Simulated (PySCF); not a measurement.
# AsH3 (arsine): CCSDT(Q)/STO-3G

What is the energy change on altering one bond length of AsH3 (arsine) at CCSDT(Q)/STO-3G? The job is set up through a Python script.

The results are computed with PySCF 2.14.0.

10 further runs of the same task are left out: 1 that didn't finish, 9 set aside as unsound or not needed.

**Experimental background.**

The values below, all compiled in reference works, refer to gaseous AsH₃ unless AsD₃ is named. The equilibrium As–H distance from microwave and infrared spectroscopy is 1.511 Å, with an equilibrium H–As–H angle of 92.1° [7]; this geometry is the direct counterpart of an optimised structure. Other compiled distances are 152 pm [6] and 1.5192 ± 0.002 Å, the latter being the lower end of a reported range [5]. Other values for the angle are 91.8° [8] and 91.6° [9]. A rotational constant of 3.723 cm⁻¹ is also listed [15], but it is an old value and lies below the usual B₀, near 3.75 cm⁻¹. The dipole moment is given as 0.22 D [13], which agrees with the usual value, and as 0.20 D [14], which is slightly low. The ⁷⁵As quadrupole coupling constant e²Qq is −160.1 ± 0.4 MHz in AsH₃ and −165.9 ± 0.4 MHz in AsD₃ [13]. Both are old values, and later work on AsH₃ gives a magnitude larger by roughly 2 to 3 MHz, well outside the quoted uncertainty.

The fundamentals of AsH₃ are listed as ν₁ = 2116, ν₂ = 905, ν₃ = 2123 and ν₄ = 1003 cm⁻¹ [13]. A second set, from infrared and Raman spectra of the gas, has ν₁ = 2122, ν₂ = 906 and ν₄ = 1005 cm⁻¹ [12]. For ν₁ the lower value is the closer to modern work, while both values of ν₄ are a few cm⁻¹ too high. For AsD₃ the fundamentals are ν₁ = 1523, ν₂ = 660, ν₃ = 1529 and ν₄ = 714 cm⁻¹ [13]. Anharmonicity matters most for the stretches: harmonic frequencies should lie above the observed ones by roughly 90 cm⁻¹ in AsH₃ and by about half as much in AsD₃. Ultraviolet photoelectron spectroscopy gives two sets of energies for ionisation from the 2a₁ orbital, which leaves the ion in its ²A₁ state. The adiabatic values are 9.89 ± 0.01 and 10.06 ± 0.03 eV, and the vertical ones 10.51 ± 0.01 and 10.58 ± 0.02 eV [11]. The adiabatic pair thus differs by 0.17 eV, far more than the stated uncertainties. For the ²E ion state the adiabatic and vertical energies are 11.9 ± 0.1 and 12.9 ± 0.1 eV [11]. The ultraviolet absorption of the neutral molecule has a maximum at 183 nm [10]. The enthalpy of formation from the elements at 298 K is 15.88 kcal/mol [1], also given as 15.9 kcal/mol [2]; at 0 K it is 17.70 kcal/mol [3]. The standard molar entropy at 298.15 K is 222.78 J/(mol K) [4]. The dissociation energy of the H₂As–H bond is listed as 319.2 kJ/mol [10], which is best read as a bond enthalpy near room temperature. A static well depth would be higher by roughly 20 kJ/mol, mainly because zero-point energy is lost when the bond breaks.

Sources

[1] a printed reference work, on standard thermochemical properties of inorganic compounds
[2] a printed reference work, on standard thermodynamic properties of elements and inorganic compounds
[3] a printed reference work, on standard thermochemical data for arsenic and barium compounds
[4] a printed reference work, on thermodynamic functions of common elements and compounds
[5] a printed reference work, on bonding and structure of organoarsenic and organoantimony compounds
[6] a printed reference work, on bonding and hybridisation in main-group hydrides
[7] a printed reference work, on gas-phase structures of small inorganic molecules
[8] a printed reference work, on bond lengths and angles of gas-phase molecules
[9] a printed reference work, on XH stretching frequencies of simple hydrides
[10] a printed reference work, on structure and properties of AH3 type molecules
[11] a printed reference work, on ultraviolet photoelectron ionization energies of small molecules
[12] a printed reference work, on spectroscopy and analysis of organoarsenic and related compounds
[13] a printed reference work, on properties of arsenic, antimony and bismuth trihydrides
[14] a printed reference work, on dipole moments and liquid properties of inorganic substances
[15] a printed reference work, on rotational constants and geometries of four-atomic molecules

This is context; the session makes no direct comparison.

## 1. Starting point

AsH3 has 4 atoms, charge 0, and is taken as a singlet. SMILES: `[AsH3]`. The coordinates come from a PBE0-D4/def2-TZVP relaxation.

Bond lengths: As1–H2 1.522 Å, As1–H3 1.522 Å, As1–H4 1.522 Å. Angles: H2–As1–H3 92.0°, H2–As1–H4 92.0°, H3–As1–H4 92.0°.

## 2. The energy at CCSDT(Q)/STO-3G

Contents of calc.py:

```python
from pyscf import gto, scf, cc

mol = gto.M(
    atom='As -0.215800 0.487600 -0.346000; H 0.349900 0.630300 1.059400; H -1.068000 -0.705500 0.061100; H 0.933900 -0.412500 -0.774500',
    basis='sto-3g',
    charge=0,
    verbose=3,
    max_memory=1860,
)

hf = scf.RHF(mol)
hf.conv_tol = 1e-10
hf.kernel()
if not hf.converged:
    hf = hf.newton().run(hf.mo_coeff, hf.mo_occ)

mycc = cc.CCSDT(hf, frozen=9)
mycc.kernel()
e_bracket, e_q = mycc.ccsdt_q()
energy = mycc.e_tot + e_q
print(f'total energy: {energy:.8f} hartree')
```

On the command line:

```bash
$ OMP_NUM_THREADS=1 python calc.py
```

The log of the run:

```text
converged SCF energy = -2211.00798932087
_make_eris_incore_RCCSDT

WARN: A large `blksize` is being used, which may cause large memory consumption
      for storing contraction intermediates. If memory is sufficient, consider using
      `pyscf.cc.rccsdt_highm.RCCSDT` instead.

RCCSDT converged
E(RCCSDT) = -2211.068543333313   E_corr = -0.06055401244752377
E_corr(same-spin) = -0.00010769424268997
E_corr(oppo-spin) = -0.0604463182048338
_make_eris_incore_RCCSDT
total energy: -2211.06854615 hartree
```

Run time: 1.8 s. Hardware: 1 thread of Arm Neoverse V2, shared host; peak memory 0.1 GiB.

## 3. The distorted shape, same level

Contents of job.py:

```python
from pyscf import gto, cc

mol = gto.M(
    atom=[
    ('As', (-0.790676, 0.937670, -0.131740)),
    ('H', (-0.224976, 1.080370, 1.273660)),
    ('H', (-1.642876, -0.255430, 0.275360)),
    ('H', (0.933900, -0.412500, -0.774500)),
],
    max_memory=1860,
    basis='sto-3g',
    verbose=3,
)

mf = mol.RHF()
mf.conv_tol = 1e-10
mf.kernel()
if not mf.converged:
    mf = mf.newton().run(mf.mo_coeff, mf.mo_occ)

mycc = cc.CCSDT(mf, frozen=9)
mycc.kernel()
e_bracket, e_q = mycc.ccsdt_q()
etot = mycc.e_tot + e_q
print('E = %.10f Eh' % etot)
```

On the command line:

```bash
$ OMP_NUM_THREADS=1 python job.py
```

The log of the run:

```text
converged SCF energy = -2210.86107473587
_make_eris_incore_RCCSDT

WARN: A large `blksize` is being used, which may cause large memory consumption
      for storing contraction intermediates. If memory is sufficient, consider using
      `pyscf.cc.rccsdt_highm.RCCSDT` instead.

RCCSDT converged
E(RCCSDT) = -2210.972194409362   E_corr = -0.1111196734939086
E_corr(same-spin) = -9.05119118697063e-05
E_corr(oppo-spin) = -0.111029161582039
_make_eris_incore_RCCSDT
E = -2210.9721756916 Eh
```

Run time: 2 s. Hardware: 1 thread of Arm Neoverse V2, shared host; peak memory 0.12 GiB.

## 4. What came out

At CCSDT(Q)/STO-3G, 9 core orbitals frozen:

| quantity | value |
| --- | --- |
| first shape: total energy | -2211.06855 Eh |
| first shape: dipole moment (Hartree–Fock density) | 0.84 D |
| first shape: HOMO energy (Hartree–Fock orbitals) | -7.91 eV |
| first shape: LUMO energy (Hartree–Fock orbitals) | 11.10 eV |
| first shape: HOMO–LUMO gap (Hartree–Fock orbitals) | 19.01 eV |
| first shape: correlation energy (9 core orbitals frozen) | -60.6 mEh |
| first shape: T1 diagnostic | 0.004 |
| distorted shape: total energy | -2210.97218 Eh |
| distorted shape: dipole moment (Hartree–Fock density) | 0.89 D |
| distorted shape: HOMO energy (Hartree–Fock orbitals) | -7.07 eV |
| distorted shape: LUMO energy (Hartree–Fock orbitals) | 4.97 eV |
| distorted shape: HOMO–LUMO gap (Hartree–Fock orbitals) | 12.03 eV |
| distorted shape: correlation energy (9 core orbitals frozen) | -111.1 mEh |
| distorted shape: T1 diagnostic | 0.011 |
| energy change with the As1–H4 bond stretched from 1.522 to 2.283 Å | 2.622 eV |

What this shows: With the As1–H4 bond stretched from 1.522 to 2.283 Å the energy rises by 2.62 eV (253 kJ/mol). The first shape isn't relaxed at this level, so the change isn't measured from a minimum. The minimal basis adds a large error of its own. Mulliken charges (first shape) of the mean-field density run from -0.10 on H2 to +0.30 on As1. Mulliken charges (distorted shape) of the mean-field density run from -0.11 on H4 to +0.31 on As1.
